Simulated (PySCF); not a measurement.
# GeH4 (SMILES [GeH4]) at 6 levels

We compute a comparison of 6 runs (B2PLYP/STO-6G, B3LYP/STO-6G, PBE0/STO-6G, SVWN5/STO-6G, wB97X-V/STO-6G, UMP2/STO-6G) of GeH4. Input form: a Python script.

Program for the calculation: PySCF 2.14.0.

1 further run of the same task is left out (set aside as unsound or not needed).

**What is known from experiment.**

All the values below are taken from reference works and serve as general checks on a calculation rather than fine tests.

The Ge-H bond length of the tetrahedral molecule is given as 1.5251 Å, from infrared and Raman spectroscopy [2], and as 1.527 Å [1]. The two differ by about 0.002 Å, so either can serve as the reference for a computed geometry.

The fundamentals from vibrational spectroscopy are ν1 (a1) at 2106 cm⁻¹, ν2 (e) at 930.9 cm⁻¹, ν3 (t2) at 2113.6 cm⁻¹ and ν4 (t2) at 819.3 cm⁻¹ [3]. The antisymmetric stretch is also listed at 2114 cm⁻¹ [1]. In these older values the two stretches lie about 8 cm⁻¹ apart; later high-resolution work puts them closer still, within roughly 1 cm⁻¹, so their order is a poor test of a harmonic calculation. Against a static calculation, zero-point motion lengthens the bond by roughly 0.01 Å, and anharmonicity lowers the stretching fundamentals by roughly 80 cm⁻¹ from their harmonic values.

Soft X-ray absorption shows Ge 3p excitation lines at 124.7 and 129.7 eV [4]. These compare with energies of core-excited states, not with ground-state orbital energies.

The ⁷³Ge NMR shift is −283.7 ppm relative to Me4Ge [5], probably measured in the liquid or in solution rather than in the gas, so it is only a rough guide for the free molecule; a computed counterpart needs the shielding of both molecules at the same level of theory.

Two energies call for caution. The proton affinity, for formation of GeH5⁺, is 166.2 kcal/mol from work of 1980 [6]; it is tied to the scale of its time, and the later scale is higher. The first ionisation potential is listed as 11.33 eV [6], an old onset value well above the adiabatic threshold of about 10.5 eV from later photoionisation work, and it is not a sound reference for an adiabatic calculation.

Sources

[1] a printed reference work, on XH stretching frequencies of simple hydrides
[2] a printed reference work, on gas-phase molecular structures, bond lengths and angles
[3] a printed reference work, on vibrational frequencies of small polyatomic molecules
[4] a printed reference work, on synchrotron absorption and photoionization spectroscopy of molecules
[5] a printed reference work, on NMR chemical shifts of germanium, tin and lead
[6] a printed reference work, on gas-phase ion energetics and ionization potentials

This is context; the session makes no direct comparison.

### 1 Starting point

GeH4: 5 atoms, total charge 0, spin state singlet. As SMILES, `[GeH4]`. The Ge1–H5 distance was set to 2.301 Å, away from the relaxed value. At this shape a bond of the SMILES string is far longer than usual.

Bond lengths: Ge1–H2 1.534 Å, Ge1–H3 1.534 Å, Ge1–H4 1.534 Å. Angles: H2–Ge1–H3 109.5°, H2–Ge1–H4 109.5°, H3–Ge1–H4 109.5°. A long bond or contact: Ge1–H5 2.301 Å.

### 2 A single-point energy at B2PLYP/STO-6G (run 1)

File input.py:

```python
from pyscf import gto, dft, mp

system = gto.M(
    atom=[
    ('Ge', (-0.209741, -0.727519, 0.122045)),
    ('H', (0.938259, -1.483919, 0.802645)),
    ('H', (-1.448641, -0.757619, 1.026245)),
    ('H', (-0.539041, -1.396719, -1.218555)),
    ('H', (0.419800, 1.455400, -0.244100)),
],
    verbose=3,
    max_memory=1860,
    basis='sto-6g',
    charge=0,
)

calc0 = dft.RKS(system)
calc0.xc = '0.53*HF + 0.47*B88, 0.73*LYP'
calc0.grids.level = 5
calc0.conv_tol = 1e-10
calc0.kernel()
if not calc0.converged:
    calc0 = calc0.newton().run(calc0.mo_coeff, calc0.mo_occ)

pt = mp.MP2(calc0, frozen=9).run()
e_final = calc0.e_tot + 0.27 * pt.e_corr
print('PT2 part  %.8f' % (0.27 * pt.e_corr))
print('E(%s) = %.9f' % ('B2PLYP', e_final))
```

The run is started by

```
$ OMP_NUM_THREADS=1 python input.py
```

The program printed:

```text
converged SCF energy = -2067.52726309277
E(RMP2) = -2067.61507908997  E_corr = -0.0878159971987943
E(SCS-RMP2) = -2067.63072863422  E_corr = -0.103465541449665
PT2 part  -0.02371032
E(B2PLYP) = -2067.550973412
```

Run time: 2.9 s. Hardware: 1 thread of Arm Neoverse V2, shared host; peak memory 0.21 GiB.

### 3 A single-point energy at B3LYP/STO-6G (run 2)

File calc.py:

```python
from pyscf import gto, dft

system = gto.M(
    atom='''
Ge    -0.209741    -0.727519     0.122045
H      0.938259    -1.483919     0.802645
H     -1.448641    -0.757619     1.026245
H     -0.539041    -1.396719    -1.218555
H      0.419800     1.455400    -0.244100
''',
    max_memory=1860,
    spin=0,
    verbose=3,
    basis='sto-6g',
)

calc0 = dft.RKS(system)
calc0.xc = 'b3lyp'
calc0.grids.level = 5
calc0.conv_tol = 1e-10
calc0.kernel()
if not calc0.converged:
    calc0 = calc0.newton().run(calc0.mo_coeff, calc0.mo_occ)

e_tot = calc0.e_tot
print('Final energy', e_tot)
```

The run is started by

```
$ OMP_NUM_THREADS=1 python calc.py
```

The program printed:

```text
converged SCF energy = -2067.9176371762
Final energy -2067.9176371762
```

It took 3.3 s on 1 thread of Arm Neoverse V2, shared host; peak memory 0.21 GiB.

Runs 3 to 5 aren't shown in full; the table further down has their settings and results.

### 4 The energy at UMP2/STO-6G (run 6)

File input.py:

```python
from pyscf import gto, mp

mol = gto.Mole()
mol.atom = '''
Ge    -0.396353    -1.374812     0.230632
H      1.773053    -2.804201     1.516779
H     -2.737535    -1.431692     1.939322
H     -1.018640    -2.639416    -2.302735
H      0.793307     2.750307    -0.461282
'''
mol.basis = 'sto-6g'
mol.verbose = 4
mol.spin = 0
mol.unit = 'bohr'
mol.max_memory = 1860
mol.build()

mf = mol.UHF()
mf.conv_tol = 1e-10
mf.kernel()
if not mf.converged:
    mf = mf.newton().run(mf.mo_coeff, mf.mo_occ)
for _ in range(3):
    mo, _, stable, _ = mf.stability(return_status=True)
    if stable:
        break
    mf.kernel(mf.make_rdm1(mo, mf.mo_occ))

pt = mp.MP2(mf, frozen=9).run()
etot = pt.e_tot
print('E = %.10f Eh' % etot)
```

The run is started by

```
$ OMP_NUM_THREADS=1 python input.py
```

The program printed:

```text
PySCF version 2.14.0

[INPUT] num. atoms = 5
[INPUT] num. electrons = 36
[INPUT] charge = 0
[INPUT] spin (= nelec alpha-beta = 2S) = 0
[INPUT] symmetry False subgroup None
[INPUT] Mole.unit = bohr
[INPUT] Symbol           X                Y                Z      unit          X                Y                Z       unit  Magmom
[INPUT]  1 Ge    -0.209740975080  -0.727519179699   0.122045198509 AA   -0.396353000000  -1.374812000000   0.230632000000 Bohr   0.0
[INPUT]  2 H      0.938259241353  -1.483919264039   0.802644880802 AA    1.773053000000  -2.804201000000   1.516779000000 Bohr   0.0
[INPUT]  3 H     -1.448641136096  -0.757618779456   1.026245007036 AA   -2.737535000000  -1.431692000000   1.939322000000 Bohr   0.0
[INPUT]  4 H     -0.539041074132  -1.396718797338  -1.218554884788 AA   -1.018640000000  -2.639416000000  -2.302735000000 Bohr   0.0
[INPUT]  5 H      0.419799985663   1.455399787434  -0.244099922208 AA    0.793307000000   2.750307000000  -0.461282000000 Bohr   0.0

[... 72 lines left out ...]
converged SCF energy = -2066.46817520838  <S^2> = 1.1617374e-12  2S+1 = 1
[... 64 lines left out ...]
converged SCF energy = -2066.48554474194  <S^2> = 0.5351018  2S+1 = 1.7721194
[... 3 lines left out ...]
******** <class 'pyscf.mp.ump2.UMP2'> ********
nocc = (np.int64(9), np.int64(9)), nmo = (13, 13)
frozen orbitals 9
E(UMP2) = -2066.52494141105  E_corr = -0.0393966691113092
E(SCS-UMP2) = -2066.53210063636  E_corr = -0.0465558944252041
E_corr(same-spin) = -0.000830894432730989
E_corr(oppo-spin) = -0.0385657746785782
E = -2066.5249414110 Eh
```

Wall time 0.99 s (1 thread of Arm Neoverse V2, shared host); peak memory 0.12 GiB.

### 5 The series

```csv
run,level,frozen core orbitals,nlc grid,energy (Eh),dipole moment (D) of the reference,HOMO energy (eV),LUMO energy (eV),wall time
1,B2PLYP/STO-6G,9,–,-2067.550973,0.52,-6.49,3.27,2.9 s
2,B3LYP/STO-6G,–,–,-2067.917637,0.49,-5.11,1.40,3.3 s
3,PBE0/STO-6G,–,–,-2067.689012,0.45,-5.47,1.77,3.3 s
4,SVWN5/STO-6G,–,–,-2064.441229,0.32,-1.82,0.80,2.3 s
5,wB97X-V/STO-6G,–,1,-2067.761238,0.47,-7.81,4.08,16 s
6,UMP2/STO-6G,9,–,-2066.524941,0.04,-7.38,6.06,0.99 s
```

### 6 Outcome

| quantity | value |
| --- | --- |
| run 6: total energy | -2066.52494 Eh |
| run 6: dipole moment (Hartree–Fock density) | 0.04 D |
| run 6: HOMO energy (Hartree–Fock orbitals) | -7.38 eV |
| run 6: LUMO energy (Hartree–Fock orbitals) | 6.06 eV |
| run 6: HOMO–LUMO gap (Hartree–Fock orbitals) | 13.44 eV |
| run 6: correlation energy (9 core orbitals frozen) | -39.4 mEh |
| run 6: ⟨S²⟩ of the reference determinant | 0.535 |

Over runs 1, 2, 3, 4, 5 the dipole moment (its size) runs from 0.32 D (SVWN5/STO-6G) to 0.52 D (B2PLYP/STO-6G). A double hybrid's value is that of its SCF part. Over runs 1, 2, 3, 4, 5 the HOMO–LUMO gap runs from 2.62 eV (SVWN5/STO-6G) to 11.89 eV (wB97X-V/STO-6G). Totals of different functionals can't be ranked against each other. In runs 1, 2, 3, 4, 5, 6 the basis is minimal, so the values are rough. Spin contamination of the reference: run 6 ⟨S²⟩ = 0.54. All runs together took 29 s, the longest 16 s.
